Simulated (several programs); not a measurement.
## What each method gives for KTaO3 (cubic perovskite)

Measured values to be reproduced:
- volume: 12.69 Å³ an atom (from the lattice constants; cubic cell edge; a printed reference work on substrates and buffer layers for superconducting oxide films)

KTaO3 (cubic perovskite), relaxed with r2SCAN in the unnamed code, was computed with several methods. It is cubic, Pm-3m (No. 221); a = 3.990 Å in the conventional setting, 12.71 Å³ an atom. Around K lie 12 O at 2.82 Å; around Ta lie 6 O at 2.00 Å; around O lie 2 Ta at 2.00 Å and 4 K at 2.82 Å. Spin-unpolarised throughout.

```cif
data_structure
_symmetry_space_group_name_H-M 'Pm-3m'
_symmetry_Int_Tables_number 221
_cell_length_a 3.9901
_cell_length_b 3.9901
_cell_length_c 3.9901
_cell_angle_alpha 90.000
_cell_angle_beta 90.000
_cell_angle_gamma 90.000
_cell_volume 63.53
loop_
_atom_site_label
_atom_site_type_symbol
_atom_site_symmetry_multiplicity
_atom_site_Wyckoff_symbol
_atom_site_fract_x
_atom_site_fract_y
_atom_site_fract_z
_atom_site_occupancy
K1 K 1 a 0.00000 0.00000 0.00000 1
Ta1 Ta 1 b 0.50000 0.50000 0.50000 1
O1 O 3 c 0.50000 0.50000 0.00000 1
```

Gaps and times are for a single point on this cell; volume and bulk modulus come from each method's own relaxation or energy curve at fixed shape. Times are rough, from shared hosts (Arm Neoverse V1; Intel Xeon Platinum 8259CL CPU @ 2.50GHz; NVIDIA H100 80GB HBM3), and each method has its own mesh and cell size. Gaps from k meshes are read at a limited set of points (mesh, symmetry points, PBE's band edges), so each method's own least gap may be somewhat smaller. Minimal bases can be far off for gaps. Times of the plane-wave ladder aren't listed, since it ran on unlike processors and cards. GLLB-SC's gap includes the derivative discontinuity. d marks a direct gap, i an indirect one (no mark: not told apart), a dash a value that wasn't computed or didn't pass its checks.

```
                              method              kind  gap (eV)  own volume (Å³/atom)  bulk modulus (GPa)  atoms computed  processor time
                              PBEsol         semilocal         –                 12.66                   –               5               –
light PBE (260 eV and a coarse mesh)  light plane-wave    1.86 i                     –                   –               5             1 s
                                 PBE         semilocal    2.22 i                 13.04                 188               5               –
                                 LDA         semilocal    2.07 i                 12.34                   –               5               –
                              r2SCAN         semilocal    2.63 i                 12.71                 209               5               –
                             PBE+SOC         semilocal    2.08 i                     –                   –               5               –
                      GLLB-SC (GPAW)   model potential      4.26                     –                   –               5               –
                                PBE0            hybrid    4.32 i                     –                   –               5               –
                      PBE/SZV (CP2K)       small basis    1.14 i                 13.32                 182               5               –
                               HSE06            hybrid    3.57 i                     –                   –               5               –
                     PBE/DZVP (CP2K)       small basis    2.11 i                 12.83                 191               5               –
                             r2SCAN0            hybrid    4.63 i                     –                   –               5               –
                            DDH-PBE0            hybrid    3.76 i                     –                   –               5               –
```

Against HSE06 (3.57 eV) and with closed or daggered gaps left aside, the nearest gap at the points sampled is that of DDH-PBE0 (+0.19 eV) and the farthest that of PBE/SZV (CP2K) (-2.43 eV). HSE06 is only a yardstick of convenience, and nearness to it can be luck.

Volumes against r2SCAN's: PBEsol -0.4 %, PBE +2.6 %, LDA -2.8 %, PBE/SZV (CP2K) +4.8 %, PBE/DZVP (CP2K) +1.0 %.

Comparison with experiment:
- Volume, measured 12.69 Å³ an atom: PBEsol -0.3 %, PBE +2.7 %, LDA -2.8 %, r2SCAN +0.1 %, PBE/SZV (CP2K) +4.9 %, PBE/DZVP (CP2K) +1.1 %.
The calculations are for a static lattice; samples hold vibrations, temperature and, in optical gaps, excitons. A measured value is shown where most reports agree with it, and only for the quantities listed.

Only the rows marked +SOC include spin-orbit coupling.
